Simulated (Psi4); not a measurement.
# InCl (SMILES [Cl][In]) at B2PLYP/def2-TZVPPD (core potential, density fitting for correlation)

Aim: the vertical ionisation energy of InCl at B2PLYP/def2-TZVPPD (core potential, density fitting for correlation), from 2 runs. 

The calculation is run with Psi4 1.11.

2 further runs of the same task are left out: 1 that didn't finish, 1 set aside as unsound or not needed.

**What is known from experiment.**

These values, all taken from reference works, describe free InCl in the gas phase, not solid indium(I) chloride. In the ¹Σ ground state the bond length is 2.4012 Å [4]. Microwave spectroscopy gives Bₑ = 0.1090580 cm⁻¹ for ¹¹⁵In³⁵Cl in the X ¹Σ⁺ state [3], which corresponds to the same bond length. The harmonic wavenumber ωₑ of that state, from electronic band spectra, is 317.4 cm⁻¹ [3], to be compared with a computed harmonic value. In the excited A ³Π₀⁺ state the bond is shorter and stiffer: band spectra give rₑ = 2.333 Å, Bₑ = 0.1155 cm⁻¹ and ωₑ = 340.3 cm⁻¹ [3].

The dissociation energy D₀ of ¹¹⁵In³⁵Cl is given as 428 kJ/mol [1] and, from thermochemical data with spectroscopic evidence, as 4.44 eV [3], which is the same energy in other units. Another compilation gives 435 kJ/mol for the bond strength [2]. The difference of 7 kJ/mol is smaller than the effect of spin-orbit coupling, which lowers the separated atoms, chiefly indium, more than the molecule. A calculation that omits it overestimates the dissociation energy by roughly 20 kJ/mol (0.2 eV), before any other error.

The first ionisation energy is listed as 9.51 eV, a value that its source marks as less certain [6], while photoelectron spectroscopy gives a vertical value of 9.75 eV [3]. The latter is the one to set beside an energy difference computed at the geometry of the neutral molecule. In the ultraviolet, molecular absorption spectrometry uses a wavelength of 267.2 nm [5].

Microwave spectroscopy gives nuclear quadrupole coupling constants e²Qq of −657 MHz at indium and −13.7 MHz at chlorine [7]. A second compilation lists 657.48 MHz for ¹¹⁵In [8], which matches the microwave result in magnitude but not in sign, and is best read as a magnitude. The chlorine coupling is far weaker than in a free chlorine atom, as expected for a strongly ionic bond.

Sources

[1] a printed reference work, on Group 13 diatomic hydrides and halides
[2] a printed reference work, on melting points, boiling points and bond dissociation energies
[3] a printed reference work, on spectroscopic constants of diatomic indium halides
[4] a printed reference work, on bond properties of heteronuclear diatomic molecules
[5] a printed reference work, on molecular absorption spectrometry of diatomic metal halides
[6] a printed reference work, on gas-phase ionization energies and ion thermochemistry of chlorine compounds
[7] a printed reference work, on nuclear quadrupole coupling in group III compounds
[8] a printed reference work, on nuclear quadrupole resonance data for metal compounds

The runs below aren't set against these values.

### 1 Starting point

InCl has 2 atoms, charge 0, and is taken as a singlet. As SMILES, `[Cl][In]`. The shape is that of a PBE0-D4/def2-TZVP optimisation.

Bond lengths: Cl1–In2 2.414 Å.

### 2 The energy at B2PLYP/def2-TZVPPD (core potential, density fitting for correlation)

Input file clin.xyz:

```xyz
2
ClIn
Cl     0.000000     0.000000    -0.013930
In     0.000000     0.000000     2.399590
```

Input file clin_ase.py:

```python
import numpy as np
from ase.calculators.psi4 import Psi4
from ase.io import read

mol = read('clin.xyz')
calc = Psi4(atoms=mol, method='b2plyp', basis='def2-TZVPPD', memory='2200MB', num_threads=1, charge=0, multiplicity=1, label='clin')
calc.psi4.set_options({'puream': True, 'e_convergence': 1e-09, 'd_convergence': 1e-08, 'scf_type': 'pk', 'dft_radial_points': 99, 'dft_spherical_points': 590, 'num_frozen_docc': 9})
mol.calc = calc

print(f'energy: {mol.get_potential_energy():.6f} eV')
```

Started as:

```sh
$ python clin_ase.py
```

clin.dat:

```text
[...]
    !!!  WARNING: ECP capability is in beta. Please check occupations closely.  !!!
[...]
  Running in c1 symmetry.
[...]
  Nuclear repulsion =   78.274165620831809
[...]
  Multiplicity = 1
[...]
  Nalpha       = 19
  Nbeta        = 19
[...]
    Number of basis functions: 107
[...]
   @RKS iter   1:  -649.81605988665012   -8.96412e-01   5.30894e-03 ADIIS/DIIS
[...]
   @RKS iter  11:  -649.94457477361061   -2.61480e-12   1.56966e-09 DIIS
[...]
    Orbital Energies [Eh]
    ---------------------
    Doubly Occupied:
       1A   -102.854439     2A     -9.860433     3A     -7.497079
       4A     -7.495722     5A     -7.495722     6A     -4.980207
       7A     -3.321539     8A     -3.321539     9A     -3.315195
      10A     -0.904480    11A     -0.884131    12A     -0.884131
      13A     -0.878503    14A     -0.878503    15A     -0.846687
      16A     -0.434269    17A     -0.347792    18A     -0.347792
      19A     -0.296500
[...]
  @RKS Final Energy:  -649.94457477361061
   => Energetics <=
    Nuclear Repulsion Energy =             78.2741656208318091
    One-Electron Energy =               -1127.4606320786183460
    Two-Electron Energy =                 420.7773437034884978
    DFT Exchange-Correlation Energy =     -21.5354520193126717
    Empirical Dispersion Energy =           0.0000000000000000
    VV10 Nonlocal Energy =                  0.0000000000000000
    Total Energy =                       -649.9445747736107251
[...]
 Multipole Moments:
 ------------------------------------------------------------------------------------
     Multipole            Electronic (a.u.)      Nuclear  (a.u.)        Total (a.u.)
 ------------------------------------------------------------------------------------
 L = 1.  Multiply by 2.5417464519 to convert [e a0] to [Debye]
 Dipole X            :         -0.0000000            0.0000000           -0.0000000
 Dipole Y            :         -0.0000000            0.0000000           -0.0000000
 Dipole Z            :         38.5318593          -37.0969316            1.4349277
 Magnitude           :                                                    1.4349277
[...]
```

Standard output:

```text
energy: -17689.945986 eV
```

Run time: 6.6 s. Hardware: 1 thread of Intel Xeon 6975P-C (Granite Rapids), shared host; peak memory 0.77 GiB.

### 3 The doublet cation at the same level

Input file clin.dat:

```
memory 2200 mb

molecule {
  1 2
  Cl     0.00000000     0.00000000    -0.02632388
  In     0.00000000     0.00000000     4.53456791
  units bohr
  symmetry c1
  no_reorient
  no_com
}

set {
  basis def2-TZVPPD
  reference uks
  puream true
  e_convergence 1e-09
  d_convergence 1e-08
  scf_type pk
  dft_radial_points 99
  dft_spherical_points 590
  num_frozen_docc 9
  maxiter 100
}

e_tot = energy("b2plyp")
```

Started as:

```sh
$ psi4 clin.dat clin.out -n 1
```

clin.out:

```text
[...]
    !!!  WARNING: ECP capability is in beta. Please check occupations closely.  !!!
[...]
  Running in c1 symmetry.
[...]
  Nuclear repulsion =   78.274165763533730
[...]
  Multiplicity = 2
[...]
  Nalpha       = 19
  Nbeta        = 18
[...]
    Number of basis functions: 107
[...]
   @UKS iter   1:  -649.52611014704712   -6.08859e-01   4.25410e-03 ADIIS/DIIS
[...]
   @UKS iter  14:  -649.60575917548442   -8.18545e-12   9.60175e-09 DIIS
[...]
   @S^2 Observed:                7.695688683E-01
[...]
    Orbital Energies [Eh]
    ---------------------
    Alpha Occupied:
       1A   -103.131975     2A    -10.134424     3A     -7.781149
       4A     -7.766975     5A     -7.766975     6A     -5.259309
       7A     -3.599624     8A     -3.599624     9A     -3.595833
      10A     -1.182012    11A     -1.160542    12A     -1.160542
      13A     -1.157655    14A     -1.157655    15A     -1.120408
      16A     -0.703232    17A     -0.594527    18A     -0.594527
      19A     -0.571431
    Alpha Virtual:
      20A     -0.253823    21A     -0.253823    22A     -0.179207
      23A     -0.114710    24A     -0.072532    25A     -0.072515
[...]
  @UKS Final Energy:  -649.60575917548442
   => Energetics <=
    Nuclear Repulsion Energy =             78.2741657635337305
    One-Electron Energy =               -1117.2481274305944225
    Two-Electron Energy =                 410.7709350962117014
    DFT Exchange-Correlation Energy =     -21.4027326046355384
    Empirical Dispersion Energy =           0.0000000000000000
    VV10 Nonlocal Energy =                  0.0000000000000000
    Total Energy =                       -649.6057591754844225
[...]
 Multipole Moments:
 ------------------------------------------------------------------------------------
     Multipole            Electronic (a.u.)      Nuclear  (a.u.)        Total (a.u.)
 ------------------------------------------------------------------------------------
 L = 1.  Multiply by 2.5417464519 to convert [e a0] to [Debye]
 Dipole X            :          0.0000018            0.0000000            0.0000018
 Dipole Y            :          0.0000030            0.0000000            0.0000030
 Dipole Z            :        -90.0693358           94.7784201            4.7090843
 Magnitude           :                                                    4.7090843
[...]
```

Wall time 12 s (1 thread of Intel Xeon 6975P-C (Granite Rapids), shared host); peak memory 0.76 GiB.

### 4 What came out

Level: B2PLYP/def2-TZVPPD (core potential, density fitting for correlation), 9 core orbitals frozen.

| quantity | value |
| --- | --- |
| singlet InCl: total energy | -650.09353 Eh |
| singlet InCl: HOMO energy (SCF part's orbitals) | -8.07 eV |
| singlet InCl: LUMO energy (SCF part's orbitals) | -1.01 eV |
| singlet InCl: HOMO–LUMO gap (SCF part's orbitals) | 7.06 eV |
| doublet cation: total energy | -649.74233 Eh |
| doublet cation: HOMO energy (SCF part's orbitals) (highest over α and β) | -15.55 eV |
| doublet cation: LUMO energy (SCF part's orbitals) (lowest over α and β) | -10.39 eV |
| doublet cation: ⟨S²⟩ | 0.770 |
| vertical ionisation energy (to the doublet cation) | 9.557 eV |

**Reading.** Removing an electron at fixed nuclei costs 9.56 eV (922 kJ/mol). −ε(HOMO) before ionisation, 8.07 eV, is 1.49 eV below this ionisation energy.
